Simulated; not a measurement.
# C₂H₂O₂: geometry at several levels

The task, for C₂H₂O₂: geometry at several levels.

Method: the levels named in each step.

## (1) The starting structure

Bond lengths: O1–C2 1.197 Å, C2–C3 1.517 Å, C3–O4 1.197 Å, C2–H5 1.104 Å, C3–H6 1.104 Å. Angles: O1–C2–C3 123.1°, O1–C2–H5 123.2°, C3–C2–H5 113.7°, C2–C3–O4 123.1°, C2–C3–H6 113.7°, O4–C3–H6 123.2°.

As a file:

```xyz
6

O     1.7218    0.0959    0.1638
C     0.6521    0.1041   -0.3733
C    -0.6524   -0.1003    0.3739
O    -1.7215   -0.0994   -0.1643
H     0.5220    0.2605   -1.4588
H    -0.5227   -0.2504    1.4604
```

## (2) A rough first relaxation, PBE-D4/def2-SVP

input.yaml reads:

```yaml
crystal:
  periodic: [false, false, false]
  atoms:
    - { symbol: O, position_ang: [1.72177, 0.09589, 0.16378] }
    - { symbol: C, position_ang: [0.65211, 0.1041, -0.37334] }
    - { symbol: C, position_ang: [-0.65238, -0.10028, 0.37391] }
    - { symbol: O, position_ang: [-1.72152, -0.09939, -0.1643] }
    - { symbol: H, position_ang: [0.52196, 0.26047, -1.45885] }
    - { symbol: H, position_ang: [-0.52267, -0.25042, 1.46035] }
basis:
  gaussian: { orbitals: def2-SVP }
hamiltonian:
  xc: pbe
  dispersion: d4
relax:
  f_tol: 0.03
  max_steps: 200
```

Launch:

```console
> dft run input.yaml --threads 2 --pin off --max-ram 5120MiB --backend cpu --events-out ev --progress --plain --runs-dir out
```

Further steps of the session: Relaxation, HF/STO-3G; Relaxation, HF/6-31G*; Relaxation, LDA/def2-SVP; Relaxation, PBE-D4/def2-SVP; Relaxation, PBE0-D4/def2-TZVPP; Relaxation, MP2/def2-TZVPP.

What does the calculation give? Wanted: O1–C2 at MP2/def2-TZVPP; C2–C3 at MP2/def2-TZVPP; C3–O4 at MP2/def2-TZVPP.

The runs gave:

| quantity | value |
| --- | --- |
| O1–C2 at MP2/def2-TZVPP | 1.213 Å |
| C2–C3 at MP2/def2-TZVPP | 1.515 Å |
| C3–O4 at MP2/def2-TZVPP | 1.213 Å |

What this shows: The O–C distance spreads over 0.034 Å, from HF/6-31G* (shortest) to HF/STO-3G.

**Sources of the measured values.**

The structural and thermochemical values given here for gaseous glyoxal are compiled in reference works.

Electron diffraction combined with ultraviolet spectroscopic data gives $r_g$ bond lengths of $1.526 \pm 0.003$ Å for C–C, $1.212 \pm 0.002$ Å for C=O and $1.132 \pm 0.008$ Å for C–H [1]. The accompanying angles are $121.2 \pm 0.2^\circ$ for C–C=O and $112.2 \pm 1.7^\circ$ for H–C–C [1].

Ultraviolet spectroscopy gives a C–H length $r_0$ of $1.109 \pm 0.008$ Å in the ground state $X\,^1A_g$ and $1.115 \pm 0.01$ Å in the excited state $A\,^1A_u$ [1]. The two states thus agree within their uncertainties. The ground-state $r_0$ is 0.023 Å shorter than $r_g$, and the different definitions probably account for much of this: $r_g$ is a thermal average of the internuclear distance, whereas $r_0$ is an effective length derived from ground-state rotational constants. Anharmonic stretching makes the C–H $r_g$ longer than the equilibrium distance by roughly 0.02 Å.

The standard enthalpy of formation of the gas from the elements is $-212$ kJ/mol [2]. A comparison with electronic energies requires thermal terms and the zero-point energy, which is roughly 90 kJ/mol for the molecule and is partly offset by that of the elements.

Sources

[1] a printed reference work, on structures of free polyatomic molecules
[2] a printed reference work, on standard thermodynamic properties of inorganic and organic substances

Cost: 5 of the runs behind this (inputs of 6 atoms) took 15 s to 3.1 min of wall time each (median 19 s), on 2 threads of Intel Xeon at 2.5 GHz (Skylake/Cascade Lake). Among them: PBE-D4/def2-SVP relaxation, 18 s; LDA/def2-SVP relaxation, 19 s; MP2/def2-TZVPP relaxation, 3.1 min. The times give a sense of scale, and aren't a controlled comparison. The hosts were shared, so the times are rough. The program was a development build.
